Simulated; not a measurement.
# Cu3Au (Pm-3m): from the first guess to the electronic structure

Program: an electronic-structure code. Level of theory: DFT PBE, scalar-relativistic, plane waves, PAW. These are calculated values, not measurements.

**1. Starting point**

The structure is cubic, space group Pm-3m (No. 221). Conventional cell: a = 3.740 Å, b = 3.740 Å, c = 3.740 Å, α = 90.00°, β = 90.00°, γ = 90.00°. Around Cu (site symmetry 4/mmm) lie 8 Cu at 2.64 Å and 4 Au at 2.64 Å. Au (site symmetry m-3m) has 12 Cu at 2.64 Å as nearest neighbours.

Structure file:

```cif
data_structure
_symmetry_space_group_name_H-M 'P 1'
_symmetry_Int_Tables_number 1
_cell_length_a 3.7400
_cell_length_b 3.7400
_cell_length_c 3.7400
_cell_angle_alpha 90.000
_cell_angle_beta 90.000
_cell_angle_gamma 90.000
_cell_volume 52.31
loop_
_atom_site_label
_atom_site_type_symbol
_atom_site_fract_x
_atom_site_fract_y
_atom_site_fract_z
_atom_site_occupancy
Cu1 Cu 0.00000 0.50000 0.50000 1
Cu2 Cu 0.50000 0.00000 0.50000 1
Cu3 Cu 0.50000 0.50000 0.00000 1
Au1 Au 0.00000 0.00000 0.00000 1
```

**2. At the starting volume**

File input.yaml:

```yaml
crystal:
  lattice:
    - [3.74, 0.0, 0.0]
    - [0.0, 3.74, 0.0]
    - [0.0, 0.0, 3.74]
  atoms:
    - { symbol: Cu, position: [0.0, 0.5, 0.5] }
    - { symbol: Cu, position: [0.5, 0.0, 0.5] }
    - { symbol: Cu, position: [0.5, 0.5, 0.0] }
    - { symbol: Au, position: [0.0, 0.0, 0.0] }
basis:
  ecutwfc: 420
  ecutrho_ratio: 4
kpoints:
  mp_grid: { grid: [10, 10, 10] }
hamiltonian:
  xc: pbe
scf:
  occupations: { method: gaussian, width: 0.05 }
output:
  forces: true
  stress: true
  eigenvalues: true
```

Command:

```
> dft run input.yaml --threads 1 --pin off --max-ram 2560MiB --backend cpu --events-out ev --progress --plain --runs-dir out
```

Q: Estimate wall time and peak memory on 1 thread of Arm Neoverse V2, shared host.

About 7 s, with a peak of 0.38 GiB.
